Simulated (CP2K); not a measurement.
# GeF2 (SMILES [F][Ge][F]): PM6, part 2 of 2

CP2K 2026.2.

## Step 3: The distorted shape, same level

molecule.xyz

```xyz
3

F     -0.690601    -1.087865    -0.499589
Ge     0.648148    -0.265307     0.347427
F      0.026235     1.325014     0.174958
```

job.py

```python
import numpy as np
from ase.io import read
from ase.calculators.cp2k import CP2K

atoms = read("molecule.xyz")
atoms.set_cell([17.3, 18.4, 16.8])
atoms.center()
cp2k_input = """
&FORCE_EVAL
  METHOD QUICKSTEP
  &DFT
    &QS
      METHOD PM6
      EPS_DEFAULT 1.0E-10
      &SE
        &COULOMB
          CUTOFF [angstrom] 50
          RC_RANGE [angstrom] 0
        &END COULOMB
        &EXCHANGE
          CUTOFF [angstrom] 50
          RC_RANGE [angstrom] 0
        &END EXCHANGE
      &END SE
    &END QS
    &POISSON
      PERIODIC NONE
      POISSON_SOLVER ANALYTIC
    &END POISSON
    ! SCF settings
    &SCF
      SCF_GUESS ATOMIC
      EPS_SCF 1.0E-06
      MAX_SCF 40
      &OT
        MINIMIZER CG
        PRECONDITIONER FULL_SINGLE_INVERSE
      &END OT
      &OUTER_SCF
        EPS_SCF 1.0E-06
        MAX_SCF 10
      &END OUTER_SCF
    &END SCF
    &PRINT
      &MOMENTS
        PERIODIC F
        REFERENCE COM
        MAX_MOMENT 1
      &END MOMENTS
      &MO_CUBES
        NLUMO 5
        NHOMO -1
        WRITE_CUBE F
      &END MO_CUBES
      &HIRSHFELD OFF
      &END HIRSHFELD
    &END PRINT
  &END DFT
  &SUBSYS
  &END SUBSYS
&END FORCE_EVAL
"""
calculator = CP2K(command="cp2k.psmp -s", label="job", inp=cp2k_input, basis_set=None, basis_set_file=None, potential_file=None, pseudo_potential=None, xc=None, cutoff=None, max_scf=None, charge=None, uks=False,
            force_eval_method=None, print_level="LOW", poisson_solver=None, stress_tensor=False)
atoms.calc = calculator
e = atoms.get_potential_energy()
f = atoms.get_forces()
print(f"energy = {e:.6f} eV")
print("forces (eV/angstrom):")
for s, v in zip(atoms.get_chemical_symbols(), f):
    print(f"{s:2s} {v[0]:10.5f} {v[1]:10.5f} {v[2]:10.5f}")
```

Command:

```
$ OMP_NUM_THREADS=1 python job.py
```

Log:

```text
energy = -1024.174657 eV
forces (eV/angstrom):
F     0.51129    0.22277    0.31326
Ge   -0.28145   -1.00723   -0.27157
F    -0.22984    0.78446   -0.04169
```

job.out:

```text
CP2K| version string:                                       CP2K version 2026.2
 CP2K| Input file name                                                   job.inp

 GLOBAL| Basis set file name                                           BASIS_SET
 GLOBAL| Potential file name                                           POTENTIAL
 GLOBAL| Coordinate file name                                      __STD_INPUT__
 GLOBAL| Method name                                                        CP2K
 GLOBAL| Project name                                                        job
 GLOBAL| Run type                                                   ENERGY_FORCE
 GLOBAL| FFT library                                                       FFTW3
 GLOBAL| Diagonalization library                                       ScaLAPACK
 GLOBAL| Global print level                                                  LOW
 GLOBAL| Total number of message passing processes                             1
 GLOBAL| Number of threads for this process                                    1
 GLOBAL| CPU model name           Intel(R) Xeon(R) Platinum 8259CL CPU @ 2.50GHz

 GENERATE|  Preliminary Number of Bonds generated:                             0
 GENERATE|  Achieved consistency in connectivity generation.

 *** WARNING in qs_kind_types.F:2264 :: Information provided in the input ***
 *** file regarding BASIS for KIND <F> will be ignored!                   ***

 *** WARNING in qs_kind_types.F:2264 :: Information provided in the input ***
 *** file regarding BASIS for KIND <Ge> will be ignored!                  ***

                                   2008 - 2015

 SEMIEMPIRICAL|                             Coulomb Integral cutoff/taper values
 SEMIEMPIRICAL| Cutoff [a.u.]                                             94.486
 SEMIEMPIRICAL| Taper  [a.u.]                                             94.486
 SEMIEMPIRICAL| Range  [a.u.]                                              0.000

 SEMIEMPIRICAL|                            Exchange Integral cutoff/taper values
 SEMIEMPIRICAL| Cutoff [a.u.]                                             94.486
 SEMIEMPIRICAL| Taper  [a.u.]                                             94.486
 SEMIEMPIRICAL| Range  [a.u.]                                              0.000

 TOTAL NUMBERS AND MAXIMUM NUMBERS

  Total number of            - Atomic kinds:                                   2
                             - Atoms:                                          3
                             - Shell sets:                                     6
                             - Shells:                                         6
                             - Primitive Cartesian functions:                 36
                             - Cartesian basis functions:                     12
                             - Spherical basis functions:                     12

  Maximum angular momentum of the orbital basis functions:                     1

 SCF PARAMETERS         Density guess:                                    ATOMIC
                        --------------------------------------------------------
                        max_scf:                                              40
                        max_scf_history:                                       0
                        max_diis:                                              4
                        --------------------------------------------------------
                        eps_scf:                                        1.00E-06
                        eps_scf_history:                                0.00E+00
                        eps_diis:                                       0.00E+00
                        eps_eigval:                                     1.00E-05
                        --------------------------------------------------------
                        level_shift [a.u.]:                             0.000000
                        --------------------------------------------------------
                        Outer loop SCF in use
                        No variables optimised in outer loop
                        eps_scf                                         1.00E-06
                        max_scf                                               10
                        No outer loop optimization
                        step_size                                       5.00E-01

 Extrapolation method: initial_guess

 Number of electrons:                                                         18
 Number of occupied orbitals:                                                  9
 Number of molecular orbitals:                                                 9

 Number of orbital functions:                                                 12
 Number of independent orbital functions:                                     12

 SCF WAVEFUNCTION OPTIMIZATION

  ----------------------------------- OT ---------------------------------------
  Minimizer      : CG                  : conjugate gradient
  Preconditioner : FULL_SINGLE_INVERSE : inversion of
                                         H + eS - 2*(Sc)(c^T*H*c+const)(Sc)^T
  Precond_solver : DEFAULT
  Line search    : 2PNT                : 2 energies, one gradient
  stepsize       :    0.08000000                  energy_gap     :    0.08000000
  eps_taylor     :   0.10000E-15                  max_taylor     :             4
  ----------------------------------- OT ---------------------------------------

  Step     Update method      Time    Convergence         Total energy    Change
  ------------------------------------------------------------------------------
     1 OT CG       0.80E-01    0.0     0.48610402       -36.3849885228 -3.64E+01
     - OT LS       0.45E-01    0.0                      -36.6157490405
     2 OT CG       0.45E-01    0.0     0.25670575       -36.9603837942 -5.75E-01
     - OT LS       0.14E+00    0.0                      -37.2226976107
     3 OT CG       0.14E+00    0.0     0.29695693       -37.2585538409 -2.98E-01
     - OT LS       0.29E-01    0.0                      -36.4435621798
     4 OT CG       0.29E-01    0.0     0.23240521       -37.2948785983 -3.63E-02
     - OT LS       0.78E-01    0.0                      -37.4309605336
     5 OT CG       0.78E-01    0.0     0.16058108       -37.5018230244 -2.07E-01
     - OT LS       0.58E-01    0.0                      -37.5609970246
     6 OT CG       0.58E-01    0.0     0.10387110       -37.5683170398 -6.65E-02
     - OT LS       0.56E-01    0.0                      -37.6007900161
     7 OT CG       0.56E-01    0.0     0.05857067       -37.6008386916 -3.25E-02
     - OT LS       0.11E+00    0.0                      -37.6163330150
     8 OT CG       0.11E+00    0.0     0.03984428       -37.6207909146 -2.00E-02
     - OT LS       0.13E+00    0.0                      -37.6311595991
     9 OT CG       0.13E+00    0.0     0.03436751       -37.6314297598 -1.06E-02
     - OT LS       0.61E-01    0.0                      -37.6301052199
    10 OT CG       0.61E-01    0.0     0.01180980       -37.6353437319 -3.91E-03
     - OT LS       0.22E+00    0.0                      -37.6361371876
    11 OT CG       0.22E+00    0.0     0.01125371       -37.6370407164 -1.70E-03
     - OT LS       0.72E-01    0.0                      -37.6353526676
    12 OT CG       0.72E-01    0.0     0.00584225       -37.6375326809 -4.92E-04
     - OT LS       0.80E-01    0.0                      -37.6376782915
    13 OT CG       0.80E-01    0.0     0.00256486       -37.6376797580 -1.47E-04
     - OT LS       0.81E-01    0.0                      -37.6377085395
    14 OT CG       0.81E-01    0.0     0.00168502       -37.6377085435 -2.88E-05
[... 15 lines of this table left out ...]
    22 OT CG       0.65E-01    0.0     0.00003703       -37.6377277110 -1.16E-08
     - OT LS       0.12E+00    0.0                      -37.6377277180
    23 OT CG       0.12E+00    0.0     0.00001687       -37.6377277198 -8.83E-09
     - OT LS       0.11E+00    0.0                      -37.6377277215
    24 OT CG       0.11E+00    0.0     0.00001334       -37.6377277215 -1.72E-09
     - OT LS       0.78E-01    0.0                      -37.6377277222
    25 OT CG       0.78E-01    0.0     0.00000595       -37.6377277223 -7.54E-10
     - OT LS       0.99E-01    0.0                      -37.6377277225
    26 OT CG       0.99E-01    0.0     0.00000288       -37.6377277225 -1.89E-10
     - OT LS       0.93E-01    0.0                      -37.6377277225
    27 OT CG       0.93E-01    0.0     0.00000221       -37.6377277225 -4.16E-11
     - OT LS       0.79E-01    0.0                      -37.6377277225
    28 OT CG       0.79E-01    0.0     0.00000067       -37.6377277225 -2.08E-11

  *** SCF run converged in    28 steps ***

  Core-core repulsion energy [eV]:                            600.29592310700059
  Core Hamiltonian energy [eV]:                             -1758.12765009531540
  Two-electron integral energy [eV]:                          267.31414088293712
  Electronic energy [eV]:                                   -1624.47057965384693

  Total energy [eV]:                                        -1024.17465654684611

  Atomic reference energy [eV]:                              1018.50714975029030
  Heat of formation [kcal/mol]:                              -130.69582192459504

  outer SCF iter =    1 RMS gradient =   0.67E-06 energy =        -37.6377277225
  outer SCF loop converged in   1 iterations or   55 steps

 SE_DIPOLE| Dipole type                                             non-periodic
 SE_DIPOLE| Moment [a.u.]          -1.37498670       0.44085633      -0.72588554
 SE_DIPOLE| Moment [Debye]         -3.49486727       1.12054491      -1.84501683
 SE_DIPOLE| Derivative [a.u.]       0.00000000       0.00000000       0.00000000

 *** WARNING in qs_scf_post_se.F:140 :: Printing of MO cube files not ***
 *** implemented for Semi-Empirical method.                           ***

 ENERGY| Total FORCE_EVAL ( QS ) energy [hartree]            -37.637727722551737

 -------------------------------------------------------------------------------
 -                                                                             -
 -                                T I M I N G                                  -
 -                                                                             -
 -------------------------------------------------------------------------------
 SUBROUTINE                       CALLS  ASD         SELF TIME        TOTAL TIME
                                MAXIMUM       AVERAGE  MAXIMUM  AVERAGE  MAXIMUM
 CP2K                                 1  1.0    0.087    0.087    0.535    0.535
 qs_forces                            1  2.0    0.000    0.000    0.435    0.435
 qs_energies                          1  3.0    0.000    0.000    0.432    0.432
 scf_env_do_scf                       1  4.0    0.000    0.000    0.429    0.429
 scf_env_do_scf_inner_loop           55  5.0    0.003    0.003    0.422    0.422
 qs_scf_new_mos                      55  6.0    0.000    0.000    0.384    0.384
 qs_scf_loop_do_ot                   55  7.0    0.000    0.000    0.383    0.383
 ot_scf_mini                         55  8.0    0.001    0.001    0.358    0.358
 dbcsr_multiply_generic             754 11.0    0.021    0.021    0.325    0.325
 ot_mini                             55  9.0    0.000    0.000    0.178    0.178
 qs_ot_get_derivative                28 10.0    0.000    0.000    0.161    0.161
 make_m2s                          1508 12.0    0.011    0.011    0.156    0.156
 qs_ot_get_p                         56  9.0    0.000    0.000    0.132    0.132
 qs_ot_get_derivative_diag           27 11.0    0.001    0.001    0.122    0.122
 make_images                       1508 13.0    0.022    0.022    0.096    0.096
 -------------------------------------------------------------------------------

 -------------------------------------------------------------------------------
```

Run time: 2.8 s. Hardware: 1 thread of Intel Xeon Platinum 8259CL at 2.50GHz (Skylake/Cascade Lake), shared host; peak memory 0.19 GiB.

## Step 4: Outcome

What follows sums up all 2 parts.

Level: PM6.

| quantity | value |
| --- | --- |
| first shape: total energy | -37.63867 Eh |
| first shape: dipole moment | 3.99 D |
| first shape: heat of formation | -131.3 kcal/mol |
| distorted shape: total energy | -37.63773 Eh |
| distorted shape: dipole moment | 4.11 D |
| distorted shape: heat of formation | -130.7 kcal/mol |
| energy change with the atoms displaced | 0.026 eV |

In words: With the atoms displaced the energy rises by 0.03 eV (0.6 kcal/mol). The first shape isn't relaxed at this level, so the change isn't measured from a minimum.
